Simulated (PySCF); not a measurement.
# UHF/STO-3G run of SiH (SMILES [SiH])

What is the vertical doublet–quartet gap of SiH at UHF/STO-3G? 

The results are computed with PySCF 2.14.0.

11 further runs of the same task are left out: 1 that didn't finish, 10 set aside as unsound or not needed. Runs told in other sessions of the task aren't counted.

**What is known from experiment.**

Silylidyne, SiH: measured properties of the free radical

All values refer to the gas-phase diatomic molecule and, apart from the plasma measurement, describe its ground state. All are taken from reference works.

Electronic spectroscopy gives the rotational constant of the X ²Π state, B_e = 7.500 cm⁻¹ [5]. For ²⁸SiH this constant corresponds to the compiled bond lengths, which are 1.520 Å [2] and 1.521 Å [3].

For the vibration, molecular spectroscopy gives a harmonic wavenumber ω_e of 2045 cm⁻¹ for ²⁸SiH [4], while another compilation has 2041.8 cm⁻¹ [2]. Both are harmonic constants, so they compare directly with a calculated harmonic frequency and not with an anharmonic fundamental.

Laser-induced fluorescence detects the radical in silane or disilane plasmas, where it is excited from X ²Π to A ²Δ at 413 nm [6]. This corresponds to a photon energy of about 3.0 eV.

The compiled dissociation energy D₀ is 3.06 eV [4]. It is counted from the lowest vibrational level, so a well depth calculated without zero-point energy should be larger by roughly 0.13 eV, which far exceeds the last digit quoted.

Compiled thermochemical data give an enthalpy of formation from the elements of 376.6 ± 8.4 kJ/mol at 298 K [1]. That uncertainty, nearly 0.1 eV, limits how closely the value can test a calculated energy.

Sources

[1] a printed reference work, on enthalpies of formation of free radicals
[2] a printed reference work, on ab initio calculations of small molecule properties
[3] a printed reference work, on bond force constants and lengths of diatomic molecules
[4] a printed reference work, on spectroscopic constants of diatomic molecules
[5] a printed reference work, on spectroscopic constants of diatomic molecules
[6] a printed reference work, on laser-induced fluorescence detection of plasma species

This is context; the session makes no direct comparison.

**1. The molecule**

SiH: 2 atoms, total charge 0, spin state doublet. As SMILES, `[SiH]`. Geometry: relaxed at GFN2-xTB.

Bond lengths: Si1–H2 1.517 Å.

**2. A single-point energy at UHF/STO-3G**

run.py reads:

```python
# HSi
from pyscf import gto, scf

mol = gto.Mole()
mol.atom = 'Si 0.000000 0.000000 0.000000; H 0.000000 0.000000 1.516560'
mol.verbose = 4
mol.basis = 'sto-3g'
mol.spin = 1
mol.max_memory = 1860
mol.charge = 0
mol.build()

hf = scf.UHF(mol)
hf.conv_tol = 1e-10
hf.kernel()
if not hf.converged:
    hf = hf.newton().run(hf.mo_coeff, hf.mo_occ)

energy = hf.e_tot
print('E = %.10f Eh' % energy)
```

Command:

```
$ OMP_NUM_THREADS=1 python run.py
```

What it wrote:

```text
PySCF version 2.14.0

[INPUT] num. atoms = 2
[INPUT] num. electrons = 15
[INPUT] charge = 0
[INPUT] spin (= nelec alpha-beta = 2S) = 1
[INPUT] symmetry False subgroup None
[INPUT] Mole.unit = angstrom
[INPUT] Symbol           X                Y                Z      unit          X                Y                Z       unit  Magmom
[INPUT]  1 Si     0.000000000000   0.000000000000   0.000000000000 AA    0.000000000000   0.000000000000   0.000000000000 Bohr   0.0
[INPUT]  2 H      0.000000000000   0.000000000000   1.516560000000 AA    0.000000000000   0.000000000000   2.865883051470 Bohr   0.0

nuclear repulsion = 4.88505628058237
number of shells = 6
number of NR pGTOs = 30
number of NR cGTOs = 10
basis = sto-3g
ecp = {}

******** <class 'pyscf.scf.uhf.UHF'> ********
method = UHF
initial guess = minao
damping factor = 0
level_shift factor = 0
DIIS = <class 'pyscf.scf.diis.CDIIS'>
diis_start_cycle = 1
diis_space = 8
diis_damp = 0
SCF conv_tol = 1e-10
SCF conv_tol_grad = None
SCF max_cycles = 50
direct_scf = True
direct_scf_tol = 1e-13
number electrons alpha = 8  beta = 7
Set gradient conv threshold to 1e-05
init E= -285.551404807526

[... the frontier-level lines of each cycle are left out ...]


cycle= 1 E= -286.055600972235  delta_E= -0.504  |g|= 0.0418  |ddm|= 1.35
cycle= 2 E= -286.057406815939  delta_E= -0.00181  |g|= 0.0114  |ddm|= 0.096
cycle= 3 E= -286.057596189661  delta_E= -0.000189  |g|= 0.00413  |ddm|= 0.0288
cycle= 4 E= -286.057632848835  delta_E= -3.67e-05  |g|= 0.00161  |ddm|= 0.0128
cycle= 5 E= -286.057641467356  delta_E= -8.62e-06  |g|= 0.000622  |ddm|= 0.00823
cycle= 6 E= -286.057642985661  delta_E= -1.52e-06  |g|= 6.52e-05  |ddm|= 0.00511
cycle= 7 E= -286.057642998229  delta_E= -1.26e-08  |g|= 2.28e-06  |ddm|= 0.000491
cycle= 8 E= -286.057642998233  delta_E= -3.81e-12  |g|= 2.6e-08  |ddm|= 5.67e-06
Extra cycle  E= -286.057642998233  delta_E=    0  |g|= 4.36e-09  |ddm|= 3.2e-08
converged SCF energy = -286.057642998233  <S^2> = 0.7529017  2S+1 = 2.0028996
E = -286.0576429982 Eh
```

It took 0.5 s on 1 thread of Arm Neoverse V2, shared host; peak memory 0.099 GiB.

**3. The quartet at the same level**

mol.xyz reads:

```xyz
2
HSi
Si     0.000000     0.000000     0.000000
H      0.000000     0.000000     1.516560
```

calc.py reads:

```python
from pyscf import gto, scf

system = gto.Mole()
system.atom = 'mol.xyz'
system.basis = 'sto-3g'
system.spin = 3
system.max_memory = 1860
system.verbose = 4
system.build()

mf = scf.UHF(system)
mf.conv_tol = 1e-10
mf.kernel()
if not mf.converged:
    mf = mf.newton().run(mf.mo_coeff, mf.mo_occ)

e_final = mf.e_tot
print('Final energy', e_final)
```

Command:

```
$ OMP_NUM_THREADS=1 python calc.py
```

What it wrote:

```text
PySCF version 2.14.0

[INPUT] num. atoms = 2
[INPUT] num. electrons = 15
[INPUT] charge = 0
[INPUT] spin (= nelec alpha-beta = 2S) = 3
[INPUT] symmetry False subgroup None
[INPUT] Mole.unit = angstrom
[INPUT] Symbol           X                Y                Z      unit          X                Y                Z       unit  Magmom
[INPUT]  1 Si     0.000000000000   0.000000000000   0.000000000000 AA    0.000000000000   0.000000000000   0.000000000000 Bohr   0.0
[INPUT]  2 H      0.000000000000   0.000000000000   1.516560000000 AA    0.000000000000   0.000000000000   2.865883051470 Bohr   0.0

nuclear repulsion = 4.88505628058237
number of shells = 6
number of NR pGTOs = 30
number of NR cGTOs = 10
basis = sto-3g
ecp = {}

******** <class 'pyscf.scf.uhf.UHF'> ********
method = UHF
initial guess = minao
damping factor = 0
level_shift factor = 0
DIIS = <class 'pyscf.scf.diis.CDIIS'>
diis_start_cycle = 1
diis_space = 8
diis_damp = 0
SCF conv_tol = 1e-10
SCF conv_tol_grad = None
SCF max_cycles = 50
direct_scf = True
direct_scf_tol = 1e-13
number electrons alpha = 9  beta = 6
Set gradient conv threshold to 1e-05
init E= -285.551404807526
[... the frontier-level lines of each cycle are left out ...]


cycle= 1 E= -285.972838222403  delta_E= -0.421  |g|= 0.108  |ddm|= 1.61
cycle= 2 E= -285.992975620778  delta_E= -0.0201  |g|= 0.0374  |ddm|= 0.247
cycle= 3 E= -285.996530028901  delta_E= -0.00355  |g|= 0.0217  |ddm|= 0.0976
cycle= 4 E= -285.998338422049  delta_E= -0.00181  |g|= 0.0116  |ddm|=  0.1
cycle= 5 E= -285.998938481002  delta_E= -0.0006  |g|= 0.00487  |ddm|= 0.0688
cycle= 6 E= -285.999061188884  delta_E= -0.000123  |g|= 0.000299  |ddm|= 0.0475
cycle= 7 E= -285.999061307491  delta_E= -1.19e-07  |g|= 5.66e-05  |ddm|= 0.00109
cycle= 8 E= -285.999061312916  delta_E= -5.43e-09  |g|= 8.15e-06  |ddm|= 0.000201
cycle= 9 E= -285.99906131302  delta_E= -1.04e-10  |g|= 1.95e-07  |ddm|= 2.85e-05
cycle= 10 E= -285.99906131302  delta_E= -1.14e-13  |g|= 1.37e-08  |ddm|= 1.06e-06
Extra cycle  E= -285.99906131302  delta_E=    0  |g|= 5.02e-09  |ddm|= 3.08e-08
converged SCF energy = -285.99906131302  <S^2> = 3.7501274  2S+1 = 4.0000637
Final energy -285.9990613130202
```

Run time: 0.52 s. Hardware: 1 thread of Arm Neoverse V2, shared host; peak memory 0.098 GiB.

**4. Outcome**

Level: UHF/STO-3G.

| quantity | value |
| --- | --- |
| doublet: total energy | -286.05764 Eh |
| doublet: dipole moment | 0.13 D |
| doublet: HOMO energy (highest over α and β) | -4.37 eV |
| doublet: LUMO energy (lowest over α and β) | 6.42 eV |
| doublet: ⟨S²⟩ | 0.753 |
| quartet: total energy | -285.99906 Eh |
| quartet: dipole moment | 1.14 D |
| quartet: HOMO energy (highest over α and β) | -4.80 eV |
| quartet: LUMO energy (lowest over α and β) | 4.83 eV |
| quartet: ⟨S²⟩ | 3.750 |
| vertical energy of the quartet above the doublet | 1.594 eV |

At this shape the quartet lies 1.59 eV (154 kJ/mol) above the doublet. In a minimal basis such a difference can be off by several eV, whatever the method.
